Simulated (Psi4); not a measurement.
# GeF2 (SMILES [F][Ge][F]) at SCAN/cc-pVTZ (sweep point 9)

Aim: the vertical electron affinity of GeF2 at SCAN/cc-pVTZ (sweep point 9), from 2 runs. Input form: a Python script.

Program for the calculation: Psi4 1.11.

**Experimental background.**

Gas-phase and matrix data for the germanium difluoride molecule, GeF₂

All values here are compiled in reference works and describe the single GeF₂ molecule, not the solid difluoride. The structure is the best established part. Microwave spectroscopy of the gas gives an equilibrium Ge–F bond length of 1.7321 Å [3] and an equilibrium F–Ge–F angle of 97.17° [3] or 97.15° [4]. Being equilibrium parameters, they can be set directly beside a computed energy minimum. The electric dipole moment of the gas-phase molecule is 2.61 D [2].

The electronic origin T₀₀ of the lowest-lying ³B₁ state, measured from the ¹A₁ ground state by electronic spectroscopy of the gas, is 30582.7 cm⁻¹ [5]. It connects the vibrational ground levels of the two states and is neither a vertical excitation energy nor a difference between potential minima.

For the molecule held in a matrix, two sets of stretching wavenumbers are compiled. One places the symmetric stretch ν₁ at 692 cm⁻¹ and the antisymmetric stretch ν₃ at 663 cm⁻¹ [6]; the other has 685 and 655 cm⁻¹ [7]. The sets differ by 7 to 8 cm⁻¹, but in both the symmetric stretch is the higher of the two. The bend ν₂ is given as 263 cm⁻¹ [7], a value that may come from gas-phase work rather than from a matrix. Anharmonicity lowers the observed stretching fundamentals by roughly 1% relative to computed harmonic wavenumbers.

The enthalpy of formation of the gas from the elements at 298 K is −574 ± 20 kJ/mol [1]. An uncertainty of that size, about 0.2 eV per molecule, allows only a coarse check on computed energies.

Sources

[1] a printed reference work, on enthalpies of formation of free radicals
[2] a printed reference work, on electric dipole moments of small molecules
[3] a printed reference work, on gas-phase molecular structures, bond lengths and angles
[4] a printed reference work, on gas-phase structures of small inorganic molecules
[5] a printed reference work, on spectroscopy of triatomic heavy carbene analogs
[6] a printed reference work, on vibrational frequencies of triatomic metal halide molecules
[7] a printed reference work, on vibrational frequencies of triatomic metal halides

The runs below aren't set against these values.

## (1) Starting point

The species is GeF2 (3 atoms), meant as a singlet with charge 0. SMILES: `[F][Ge][F]`. The coordinates come from a PBE0-D4/def2-TZVP relaxation.

Bond lengths: F1–Ge2 1.745 Å, Ge2–F3 1.745 Å. Angles: F1–Ge2–F3 97.2°.

## (2) A single-point energy at SCAN/cc-pVTZ (sweep point 9)

calc.py reads:

```python
import psi4

psi4.set_memory('1600 MB')
psi4.set_num_threads(1)
psi4.set_output_file('run.log', False)

molecule = psi4.geometry("""
0 1
F     -0.675900    -1.101800    -0.497500
Ge     0.637500    -0.295200     0.320200
F      0.027600     1.332100     0.164100
symmetry c1
""")

psi4.set_options(dict(reference='rks', puream=True, scf_type='pk', dft_radial_points=99, dft_spherical_points=590))

e = psi4.energy("scan/cc-pVTZ")
print(f'total energy {e:.8f} hartree = {e * 27.211386:.5f} eV')
```

The run is started by

```
$ python calc.py
```

run.log (excerpt; [...] marks lines left out):

```text
[...]
  Running in c1 symmetry.
[...]
  Nuclear repulsion =  191.062717603408373
[...]
  Multiplicity = 1
[...]
  Nalpha       = 25
  Nbeta        = 25
[...]
    Number of basis functions: 103
[...]
   @RKS iter   1: -2276.06483910707675   -2.61339e+00   1.89598e-02 ADIIS/DIIS
[...]
   @RKS iter   8: -2276.98941767067436   -4.06922e-08   5.37721e-07 DIIS
[...]
    Orbital Energies [Eh]
    ---------------------
    Doubly Occupied:
       1A   -398.316744     2A    -49.681298     3A    -44.163332
       4A    -44.160888     5A    -44.159878     6A    -24.472158
       7A    -24.472128     8A     -6.218506     9A     -4.370885
      10A     -4.364390    11A     -4.360749    12A     -1.198152
      13A     -1.191767    14A     -1.178578    15A     -1.175782
      16A     -1.171087    17A     -1.119542    18A     -1.089078
      19A     -0.515005    20A     -0.419578    21A     -0.391586
      22A     -0.390135    23A     -0.367018    24A     -0.353164
      25A     -0.292530
[...]
  @RKS Final Energy: -2276.98941767067436
   => Energetics <=
    Nuclear Repulsion Energy =            191.0627176034083732
    One-Electron Energy =               -3554.7298930275819657
    Two-Electron Energy =                1186.8087594779617575
    DFT Exchange-Correlation Energy =    -100.1310017244629478
    Empirical Dispersion Energy =           0.0000000000000000
    VV10 Nonlocal Energy =                  0.0000000000000000
    Total Energy =                      -2276.9894176706743565
[...]
 Multipole Moments:
 ------------------------------------------------------------------------------------
     Multipole            Electronic (a.u.)      Nuclear  (a.u.)        Total (a.u.)
 ------------------------------------------------------------------------------------
 L = 1.  Multiply by 2.5417464519 to convert [e a0] to [Debye]
 Dipole X            :          2.9082731           -2.0857990            0.8224741
 Dipole Y            :         -1.1132561            0.7983941           -0.3148619
 Dipole Z            :          0.0000000            0.0000000            0.0000000
 Magnitude           :                                                    0.8806825
[...]
```

The script printed:

```text
total energy -2276.98941767 hartree = -61960.03796 eV
```

Run time: 21 s. Hardware: 1 thread of Intel Xeon 6975P-C (Granite Rapids), shared host; peak memory 1.5 GiB.

## (3) The doublet anion

calc.py reads:

```python
import psi4

psi4.set_memory('1600 MB')
psi4.set_num_threads(1)
psi4.core.set_output_file('run.log', False)

mol = psi4.geometry("""
-1 2
F     -0.675900    -1.101800    -0.497500
Ge     0.637500    -0.295200     0.320200
F      0.027600     1.332100     0.164100
units angstrom
symmetry c1
""")

psi4.set_options(dict(reference='uks', puream=True, scf_type='pk', dft_radial_points=99, dft_spherical_points=590, maxiter=150))

result = psi4.energy('scan/cc-pVTZ')
print(f'scan/cc-pVTZ energy: {result:.10f} Eh')
```

The run is started by

```
$ python calc.py
```

run.log (excerpt; [...] marks lines left out):

```text
[...]
  Running in c1 symmetry.
[...]
  Nuclear repulsion =  191.062717603408373
[...]
  Multiplicity = 2
[...]
  Nalpha       = 26
  Nbeta        = 25
[...]
    Number of basis functions: 103
[...]
   @UKS iter   1: -2275.79819429661120   -2.34674e+00   2.02886e-02 DIIS/ADIIS
[...]
   @UKS iter   9: -2277.00430665563226   -1.94541e-08   5.93473e-07 DIIS
[...]
   @S^2 Observed:                7.575259753E-01
[...]
    Orbital Energies [Eh]
    ---------------------
    Alpha Occupied:
       1A   -398.022182     2A    -49.388033     3A    -43.868852
       4A    -43.868296     5A    -43.867946     6A    -24.222575
       7A    -24.222570     8A     -5.926113     9A     -4.075471
      10A     -4.072057    11A     -4.071884    12A     -0.926089
      13A     -0.913847    14A     -0.885304    15A     -0.884191
      16A     -0.882739    17A     -0.860921    18A     -0.834349
      19A     -0.268652    20A     -0.179523    21A     -0.155278
      22A     -0.152589    23A     -0.130765    24A     -0.117793
      25A     -0.045770    26A      0.094140
    Alpha Virtual:
[...]
  @UKS Final Energy: -2277.00430665563226
   => Energetics <=
    Nuclear Repulsion Energy =            191.0627176034083732
    One-Electron Energy =               -3568.2500269006404778
    Two-Electron Energy =                1200.5939816848165265
    DFT Exchange-Correlation Energy =    -100.4109790432172247
    Empirical Dispersion Energy =           0.0000000000000000
    VV10 Nonlocal Energy =                  0.0000000000000000
    Total Energy =                      -2277.0043066556322628
[...]
 Multipole Moments:
 ------------------------------------------------------------------------------------
     Multipole            Electronic (a.u.)      Nuclear  (a.u.)        Total (a.u.)
 ------------------------------------------------------------------------------------
 L = 1.  Multiply by 2.5417464519 to convert [e a0] to [Debye]
 Dipole X            :          2.1829346           -2.0857990            0.0971356
 Dipole Y            :         -0.8357224            0.7983941           -0.0373283
 Dipole Z            :         -0.0000000            0.0000000           -0.0000000
 Magnitude           :                                                    0.1040611
[...]
```

On the terminal:

```text
scan/cc-pVTZ energy: -2277.0043066556 Eh
```

Run time: 35 s. Hardware: 1 thread of Intel Xeon 6975P-C (Granite Rapids), shared host; peak memory 1.5 GiB.

## (4) What came out

Level: SCAN/cc-pVTZ (sweep point 9).

| quantity | value |
| --- | --- |
| singlet GeF2: total energy | -2276.98942 Eh |
| singlet GeF2: dipole moment | 2.24 D |
| singlet GeF2: HOMO energy | -7.96 eV |
| singlet GeF2: LUMO energy | -3.30 eV |
| singlet GeF2: HOMO–LUMO gap | 4.66 eV |
| doublet anion: total energy | -2277.00431 Eh |
| doublet anion: HOMO energy (highest over α and β) | 2.56 eV |
| doublet anion: LUMO energy (lowest over α and β) | 4.36 eV |
| doublet anion: ⟨S²⟩ | 0.758 |
| vertical electron affinity (to the doublet anion) | 0.405 eV |

In words: At fixed nuclei the extra electron is bound by 0.41 eV (9.3 kcal/mol). The basis has no diffuse functions, so the error can be as large as this value. The HOMO (doublet anion) lies at positive energy, 2.56 eV, as semi-local functionals often give for anions; only total energies tell whether the electron is bound.
